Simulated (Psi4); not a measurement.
**AlCl3 (aluminium trichloride (monomer)): B3LYP/6-311+G(d,p)**

Aim: the vertical singlet–triplet gap of AlCl3 (aluminium trichloride (monomer)) at B3LYP/6-311+G**, from 2 runs. 

The results are computed with Psi4 1.11.

**Experimental background.**

The AlCl₃ monomer is a planar molecule of D₃h symmetry, in which three equivalent polar Al–Cl bonds surround an aluminium atom that is short of an electron pair and therefore readily forms the chlorine-bridged dimer Al₂Cl₆.

For the length of these bonds, one reference work gives 2.063 Å from gas electron diffraction [5] and another gives 206.8 pm (2.068 Å) [4], a difference of 0.005 Å. The electron-diffraction distance is averaged over thermal vibration and so exceeds the equilibrium distance of a static calculation, by roughly 0.01 Å.

The valence orbitals appear in the gas-phase photoelectron spectrum, for which a reference work lists six bands. The first four, at 12.01, 12.47, 12.73 and 13.33 eV, are assigned to chlorine π orbitals, and the last two, at 14.04 and 15.97 eV, to σ-bonding orbitals [3]. This count matches the symmetry: in D₃h the six chlorine π orbitals form four levels, two of them doubly degenerate, and the three σ-bonding orbitals form two levels, one of them doubly degenerate. The π bands span 1.32 eV, and the two σ bands lie 1.93 eV apart.

The enthalpy of formation of the gaseous monomer from the elements is given in compilations as −584.50 kJ/mol [1] and −583.2 kJ/mol [2], which differ by 1.3 kJ/mol. Both refer to one mole of AlCl₃ units as separate molecules, so the energy released on dimerisation is not included.

Sources

[1] a printed reference work, on thermochemical data of aluminium and boron compounds
[2] a printed reference work, on standard thermodynamic data of inorganic compounds
[3] a printed reference work, on photoelectron spectra of gaseous metal halides and oxides
[4] a printed reference work, on bond lengths and angles of period 3 molecules
[5] a printed reference work, on gas-phase structures of small inorganic molecules

This is context; the session makes no direct comparison.

## Step 1: The molecule

AlCl3 has 4 atoms, charge 0, and is taken as a singlet. As SMILES, `Cl[Al](Cl)Cl`. The coordinates come from a PBE0-D4/def2-TZVP relaxation.

Bond lengths: Cl1–Al2 2.069 Å, Al2–Cl3 2.069 Å, Al2–Cl4 2.069 Å. Angles: Cl1–Al2–Cl3 120.0°, Cl1–Al2–Cl4 120.0°, Cl3–Al2–Cl4 120.0°.

## Step 2: Energy and gradient at B3LYP/6-311+G(d,p)

job.py reads:

```python
import psi4

psi4.set_memory('2200 MB')
psi4.set_num_threads(1)
psi4.set_output_file('output.dat', False)

m = psi4.geometry("""
0 1
Cl
Al 1 2.068814
Cl 2 2.068826 1 119.99873
Cl 2 2.068824 1 119.99836 3 -179.99955
symmetry c1
no_reorient
no_com
""")

options = {'basis': '6-311+G**', 'puream': True, 'e_convergence': 1e-09, 'd_convergence': 1e-08, 'scf_type': 'pk', 'dft_radial_points': 99, 'dft_spherical_points': 590}
psi4.set_options(options)

e_tot, wfn = psi4.gradient("B3LYP", molecule=m, return_wfn=True)
psi4.oeprop(wfn, "DIPOLE", "QUADRUPOLE", "WIBERG_LOWDIN_INDICES", title="B3LYP")
print('gradient / Eh bohr^-1')
print(e_tot.np.round(6))
print(f'energy = {wfn.energy():.10f} Eh')
```

On the command line:

```bash
$ python job.py
```

output.dat:

```text
[...]
  Running in c1 symmetry.
[...]
  Nuclear repulsion =  297.623987819557044
[...]
  Multiplicity = 1
[...]
  Nalpha       = 32
  Nbeta        = 32
[...]
    Number of basis functions: 120
[...]
   @RKS iter   1: -1623.24343279036202   -1.56919e-01   4.26338e-03 DIIS/ADIIS
[...]
   @RKS iter   8: -1623.34215044939992   -4.00178e-11   4.17599e-09 DIIS
[...]
    Orbital Energies [Eh]
    ---------------------
    Doubly Occupied:
       1A   -101.564729     2A   -101.564729     3A   -101.564727
       4A    -56.117123     5A     -9.480358     6A     -9.480357
       7A     -9.480346     8A     -7.241344     9A     -7.241343
      10A     -7.241342    11A     -7.237220    12A     -7.237220
      13A     -7.237217    14A     -7.236349    15A     -7.236349
      16A     -7.236347    17A     -4.224469    18A     -2.780571
      19A     -2.776177    20A     -2.776177    21A     -0.854294
      22A     -0.837310    23A     -0.837309    24A     -0.477080
      25A     -0.413526    26A     -0.413524    27A     -0.378884
      28A     -0.361878    29A     -0.361877    30A     -0.355260
      31A     -0.355258    32A     -0.337193
[...]
  @RKS Final Energy: -1623.34215044939992
   => Energetics <=
    Nuclear Repulsion Energy =            297.6239878195570441
    One-Electron Energy =               -2836.7622288693401060
    Two-Electron Energy =                 999.1934539134891793
    DFT Exchange-Correlation Energy =     -83.3973633131057568
    Empirical Dispersion Energy =           0.0000000000000000
    VV10 Nonlocal Energy =                  0.0000000000000000
    Total Energy =                      -1623.3421504493999237
[...]
  -Total Gradient:
     Atom            X                  Y                   Z
    ------   -----------------  -----------------  -----------------
       1       -0.000000096877    -0.000000081448     0.005509772776
       2        0.000000252691     0.000000741406    -0.000002535970
       3       -0.000000096746     0.004761870264    -0.002752443618
       4       -0.000000059512    -0.004762045646    -0.002753472944
[...]
 Multipole Moments:
 ------------------------------------------------------------------------------------
     Multipole            Electronic (a.u.)      Nuclear  (a.u.)        Total (a.u.)
 ------------------------------------------------------------------------------------
 L = 1.  Multiply by 2.5417464519 to convert [e a0] to [Debye]
 Dipole X            :          0.0000092           -0.0000008            0.0000083
 Dipole Y            :         -0.0000036            0.0000003           -0.0000033
 Dipole Z            :          0.0000510           -0.0000047            0.0000463
 Magnitude           :                                                    0.0000472
 L = 2.  Multiply by 1.3450342976 to convert [e a0^2] to [Debye ang]
 Quadrupole XX       :        -35.0819810            0.0000000          -35.0819810
 Quadrupole XY       :          0.0015522           -0.0015306            0.0000216
[...]
```

Standard output:

```text
gradient / Eh bohr^-1
[[-0.000e+00 -0.000e+00  5.510e-03]
 [ 0.000e+00  1.000e-06 -3.000e-06]
 [-0.000e+00  4.762e-03 -2.752e-03]
 [-0.000e+00 -4.762e-03 -2.753e-03]]
energy = -1623.3421504494 Eh
```

It took 20 s on 1 thread of AMD EPYC 7R43 (Zen 3), shared host; peak memory 0.73 GiB.

## Step 3: The triplet: a single-point energy at UB3LYP/6-311+G(d,p)

input.dat reads:

```
memory 2.2 GB

molecule molecule1 {
  0 3
  Cl
  Al 1 R2
  Cl 2 R3 1 A3
  Cl 2 R4 1 A4 3 D4

  R2 = 2.068814
  R3 = 2.068826
  A3 = 119.99873
  R4 = 2.068824
  A4 = 119.99836
  D4 = -179.99955
  symmetry c1
  no_reorient
  no_com
}

set {
  basis 6-311+G**
  reference uks
  puream true
  e_convergence 1e-09
  d_convergence 1e-08
  scf_type pk
  dft_radial_points 99
  dft_spherical_points 590
  maxiter 100
}

energy_value, wavefunction = energy('b3lyp', return_wfn=True)
```

On the command line:

```bash
$ psi4 input.dat output.dat -n 1
```

output.dat:

```text
[...]
  Running in c1 symmetry.
[...]
  Nuclear repulsion =  297.623987819557044
[...]
  Multiplicity = 3
[...]
  Nalpha       = 33
  Nbeta        = 31
[...]
    Number of basis functions: 120
[...]
   @UKS iter   1: -1623.03390424615736    5.26091e-02   3.91552e-03 ADIIS/DIIS
[...]
   @UKS iter  12: -1623.11892009273606   -7.50333e-12   1.03545e-09 DIIS
[...]
   @S^2 Observed:                2.005298459E+00
[...]
    Orbital Energies [Eh]
    ---------------------
    Alpha Occupied:
       1A   -101.595328     2A   -101.595326     3A   -101.595326
       4A    -56.080139     5A     -9.511284     6A     -9.511282
       7A     -9.511273     8A     -7.273977     9A     -7.273975
      10A     -7.273974    11A     -7.269615    12A     -7.269612
      13A     -7.269611    14A     -7.265833    15A     -7.265832
      16A     -7.265831    17A     -4.190392    18A     -2.742827
      19A     -2.742827    20A     -2.742204    21A     -0.884645
      22A     -0.870257    23A     -0.870256    24A     -0.494453
      25A     -0.437154    26A     -0.437152    27A     -0.401732
      28A     -0.401729    29A     -0.397461    30A     -0.383507
      31A     -0.376337    32A     -0.376337    33A     -0.124814
[...]
  @UKS Final Energy: -1623.11892009273606
   => Energetics <=
    Nuclear Repulsion Energy =            297.6239878195570441
    One-Electron Energy =               -2835.6368703609514341
    Two-Electron Energy =                 998.2312929502245424
    DFT Exchange-Correlation Energy =     -83.3373305015660861
    Empirical Dispersion Energy =           0.0000000000000000
    VV10 Nonlocal Energy =                  0.0000000000000000
    Total Energy =                      -1623.1189200927360616
[...]
 Multipole Moments:
 ------------------------------------------------------------------------------------
     Multipole            Electronic (a.u.)      Nuclear  (a.u.)        Total (a.u.)
 ------------------------------------------------------------------------------------
 L = 1.  Multiply by 2.5417464519 to convert [e a0] to [Debye]
 Dipole X            :         -0.0000324           -0.0000008           -0.0000332
 Dipole Y            :          0.0000021            0.0000003            0.0000024
 Dipole Z            :         -0.0000266           -0.0000047           -0.0000313
 Magnitude           :                                                    0.0000457
[...]
```

Wall time 35 s (1 thread of AMD EPYC 7R43 (Zen 3), shared host); peak memory 0.74 GiB.

## Step 4: Results

At B3LYP/6-311+G**:

| quantity | value |
| --- | --- |
| singlet: total energy | -1623.34215 Eh |
| singlet: dipole moment | 0.00 D |
| singlet: HOMO energy | -9.18 eV |
| singlet: LUMO energy | -1.91 eV |
| singlet: HOMO–LUMO gap | 7.27 eV |
| singlet: largest force on an atom | 0.283 eV/Å |
| triplet: total energy | -1623.11892 Eh |
| triplet: dipole moment | 0.00 D |
| triplet: HOMO energy (highest over α and β) | -3.40 eV |
| triplet: ⟨S²⟩ | 2.005 |
| vertical energy of the triplet above the singlet | 6.074 eV |

At this shape the triplet lies 6.07 eV (140 kcal/mol) above the singlet. The largest force (singlet) is 0.28 eV/Å: the shape isn't a stationary point for this species at this level.
